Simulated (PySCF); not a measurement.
# C2H7N (dimethylamine): levels of theory compared

We compute a comparison of 6 runs (B3LYP/cc-pVDZ, BHLYP/cc-pVDZ, M06-2X/cc-pVDZ, PBE/cc-pVDZ, r2SCAN/cc-pVDZ, CCSD(T)/cc-pVDZ) of C2H7N (dimethylamine). The job is set up through a Python script.

Program for the calculation: PySCF 2.14.0.

2 further runs of the same task are left out: 2 set aside as unsound or not needed.

**Experimental background.**

Dimethylamine, (CH₃)₂NH: gas-phase measurements

Q: What are the shape and polarity of the free molecule?
A: A reference work gives a C–N bond length of 1.455 Å and a C–N–C angle of 111.5° [4]. The compiled total dipole moment is 1.03 D [3].

Q: How high is the barrier to inversion at nitrogen?
A: Microwave spectroscopy gives 4.4 ± 1.1 kcal/mol [2]. The uncertainty is a quarter of the barrier, so the value tests a calculation only coarsely.

Q: What are the thermochemical values of the gas?
A: At 298.15 K the compiled enthalpy of formation from the elements is −4.41 kcal/mol, and the standard entropy is 65.24 cal/(mol K) [1].

Q: How strongly are the N–H hydrogen and an added proton bound?
A: The compiled N–H bond dissociation enthalpy is 382.8 ± 8.4 kJ/mol at 298 K [6]. This is an older value, and later work puts it about 13 kJ/mol higher. The compiled proton affinity, for protonation at nitrogen, is 922.6 kJ/mol [7]; it rests on an older scale, and the modern evaluated value is about 7 kJ/mol higher. Zero-point energy lowers both quantities relative to purely electronic energy differences, by roughly 30 to 40 kJ/mol.

Q: What is known of the dimer?
A: In photoionization of neutral clusters, the protonated monomer appears from the dimer at 8.1 eV [5]. This is an ion-yield threshold, not the ionization energy of the single molecule.

Sources

[1] a printed reference work, on physical properties and handling of methylamines
[2] a printed reference work, on pyramidal nitrogen inversion barriers and tunneling splittings
[3] a printed reference work, on electric dipole moments of carbon-containing molecules
[4] a printed reference work, on structures of covalent nitrogen compounds and metal amides
[5] a printed reference work, on photoionization of ammonia and alkylamine clusters
[6] a printed reference work, on bond dissociation energies of polyatomic molecules
[7] a printed reference work, on basicity and complexation of saturated heterocycles

This is context; the session makes no direct comparison.

### Step 1. The structure to begin with

C2H7N: 10 atoms, total charge 0, spin state singlet. SMILES: `CNC`. The C3–H10 distance was set to 1.656 Å, away from the relaxed value. At this shape a bond of the SMILES string is far longer than usual.

Bond lengths: C1–N2 1.445 Å, N2–C3 1.445 Å, C1–H4 1.092 Å, C1–H5 1.094 Å, C1–H6 1.104 Å, N2–H7 1.011 Å, C3–H8 1.094 Å, C3–H9 1.092 Å. Some angles: C1–N2–C3 112.8°, C1–N2–H7 109.8°, C3–N2–H7 109.8°, N2–C1–H4 110.0°, N2–C1–H5 109.4°, N2–C1–H6 114.0°, N2–C3–H8 109.4°, N2–C3–H9 110.0°, H4–C1–H5 107.5°, H4–C1–H6 108.3°. A long bond or contact: C3–H10 1.656 Å.

### Step 2. A single-point energy at B3LYP/cc-pVDZ (run 1)

calc.py reads:

```python
from pyscf import gto, dft

mol = gto.M(
    atom='''
C     -2.250035    -0.031222    -1.195524
N     -1.500191    -1.130476     1.187988
C      1.156197    -1.753140     1.274915
H     -4.241617     0.503948    -1.129761
H     -2.030826    -1.433588    -2.699179
H     -1.138309     1.646477    -1.743733
H     -1.933316     0.062508     2.616810
H      1.557764    -3.247725    -0.096270
H      1.650549    -2.474638     3.143854
H      3.049451     0.649499     0.616429
''',
    verbose=3,
    unit='bohr',
    spin=0,
    charge=0,
    basis='cc-pvdz',
    max_memory=1860,
)

calc0 = dft.RKS(mol, xc='b3lyp')
calc0.conv_tol = 1e-10
calc0.grids.level = 5
calc0.kernel()
if not calc0.converged:
    calc0 = calc0.newton().run(calc0.mo_coeff, calc0.mo_occ)

e_final = calc0.e_tot
print(f'total energy: {e_final:.8f} hartree')
```

On the command line:

```console
$ OMP_NUM_THREADS=1 python calc.py
```

Output:

```text
converged SCF energy = -135.10459693518
total energy: -135.10459694 hartree
```

It took 13 s on 1 thread of Arm Neoverse V2, shared host; peak memory 0.38 GiB.

### Step 3. The energy at BHLYP/cc-pVDZ (run 2)

mol.xyz reads:

```xyz
10
C2H7N
C     -1.190667    -0.016522    -0.632644
N     -0.793867    -0.598222     0.628656
C      0.611833    -0.927722     0.674656
H     -2.244567     0.266678    -0.597844
H     -1.074667    -0.758622    -1.428344
H     -0.602367     0.871278    -0.922744
H     -1.023067     0.033078     1.384756
H      0.824333    -1.718622    -0.050944
H      0.873433    -1.309522     1.663656
H      1.613700     0.343700     0.326200
```

run.py reads:

```python
from pyscf import gto, dft

mol = gto.M(
    atom='mol.xyz',
    verbose=3,
    charge=0,
    basis='cc-pvdz',
    max_memory=1860,
)

mf = dft.RKS(mol, xc='bhandhlyp')
mf.grids.level = 5
mf.conv_tol = 1e-10
mf.kernel()
if not mf.converged:
    mf = mf.newton().run(mf.mo_coeff, mf.mo_occ)

etot = mf.e_tot
print('Final energy', etot)
```

On the command line:

```console
$ OMP_NUM_THREADS=1 python run.py
```

Output:

```text
converged SCF energy = -135.005777034538
Final energy -135.00577703453845
```

Run time: 13 s. Hardware: 1 thread of Arm Neoverse V2, shared host; peak memory 0.38 GiB.

Runs 3 to 4 aren't shown in full; the table further down has their settings and results.

### Step 4. A single-point energy at r2SCAN/cc-pVDZ (run 5)

calc.py reads:

```python
from pyscf import gto, dft

mol = gto.Mole()
mol.atom = '''
C       -1.190667      -0.016522      -0.632644
N       -0.793867      -0.598222       0.628656
C        0.611833      -0.927722       0.674656
H       -2.244567       0.266678      -0.597844
H       -1.074667      -0.758622      -1.428344
H       -0.602367       0.871278      -0.922744
H       -1.023067       0.033078       1.384756
H        0.824333      -1.718622      -0.050944
H        0.873433      -1.309522       1.663656
H        1.613700       0.343700       0.326200
'''
mol.charge = 0
mol.max_memory = 1860
mol.verbose = 3
mol.basis = 'cc-pvdz'
mol.build()

myscf = dft.RKS(mol, xc='r2scan')
myscf.grids.level = 5
myscf.conv_tol = 1e-10
myscf.kernel()
if not myscf.converged:
    myscf = myscf.newton().run(myscf.mo_coeff, myscf.mo_occ)

energy = myscf.e_tot
print(f'total energy: {energy:.8f} hartree')
```

On the command line:

```console
$ OMP_NUM_THREADS=1 python calc.py
```

Output:

```text
converged SCF energy = -135.01694967884
total energy: -135.01694968 hartree
```

It took 27 s on 1 thread of Arm Neoverse V2, shared host; peak memory 0.42 GiB.

### Step 5. A single-point energy at CCSD(T)/cc-pVDZ (run 6)

input.xyz reads:

```xyz
10

C     -1.190667    -0.016522    -0.632644
N     -0.793867    -0.598222     0.628656
C      0.611833    -0.927722     0.674656
H     -2.244567     0.266678    -0.597844
H     -1.074667    -0.758622    -1.428344
H     -0.602367     0.871278    -0.922744
H     -1.023067     0.033078     1.384756
H      0.824333    -1.718622    -0.050944
H      0.873433    -1.309522     1.663656
H      1.613700     0.343700     0.326200
```

job.py reads:

```python
from pyscf import gto, scf, cc

mol = gto.M(
    atom='input.xyz',
    verbose=4,
    basis='cc-pvdz',
    spin=0,
    max_memory=1860,
)

mf = scf.RHF(mol)
mf.conv_tol = 1e-10
mf.kernel()
if not mf.converged:
    mf = mf.newton().run(mf.mo_coeff, mf.mo_occ)

mycc = cc.CCSD(mf, frozen=3)
mycc.kernel()
e_t = mycc.ccsd_t()
etot = mycc.e_tot + e_t
print(f'total energy: {etot:.8f} hartree')
```

On the command line:

```console
$ OMP_NUM_THREADS=1 python job.py
```

Output:

```text
PySCF version 2.14.0

[... 66 lines left out ...]
converged SCF energy = -134.175335537312
[... 12 lines left out ...]
Init t2, MP2 energy = -134.651200622446  E_corr(MP2) -0.475865085134545
[... 12 lines left out ...]
CCSD converged
[... 2 lines left out ...]
total energy: -134.71352991 hartree
```

Wall time 14 s (1 thread of Arm Neoverse V2, shared host); peak memory 0.32 GiB.

### Step 6. All runs side by side

```
run            level  integration grid  frozen core orbitals  energy (Eh)  dipole moment (D) of the reference  HOMO energy (eV)  LUMO energy (eV)  wall time
  1    B3LYP/cc-pVDZ                 5                     –  -135.104597                                0.91             -6.17              0.25       13 s
  2    BHLYP/cc-pVDZ                 5                     –  -135.005777                                0.77             -7.60              1.51       13 s
  3   M06-2X/cc-pVDZ                 5                     –  -135.025365                                0.77             -7.59              1.43       27 s
  4      PBE/cc-pVDZ                 5                     –  -134.917622                                0.99             -5.09             -0.41       14 s
  5   r2SCAN/cc-pVDZ                 5                     –  -135.016950                                0.96             -5.38             -0.23       27 s
  6  CCSD(T)/cc-pVDZ                 –                     3  -134.713530                                0.69             -9.52              4.10       14 s
```

### Step 7. Summary of results

| quantity | value |
| --- | --- |
| run 6: total energy | -134.71353 Eh |
| run 6: dipole moment (Hartree–Fock density) | 0.69 D |
| run 6: HOMO energy (Hartree–Fock orbitals) | -9.52 eV |
| run 6: LUMO energy (Hartree–Fock orbitals) | 4.10 eV |
| run 6: HOMO–LUMO gap (Hartree–Fock orbitals) | 13.62 eV |
| run 6: correlation energy (3 core orbitals frozen) | -538.2 mEh |
| run 6: (T) correction | -15.76 mEh |
| run 6: T1 diagnostic | 0.012 |

**Reading.** Over runs 1, 2, 3, 4, 5 the dipole moment (its size) runs from 0.77 D (M06-2X/cc-pVDZ) to 0.99 D (PBE/cc-pVDZ). Over runs 1, 2, 3, 4, 5 the HOMO–LUMO gap runs from 4.69 eV (PBE/cc-pVDZ) to 9.11 eV (BHLYP/cc-pVDZ). Totals of different functionals can't be ranked against each other. All runs together took 1.8 min, the longest 27 s.
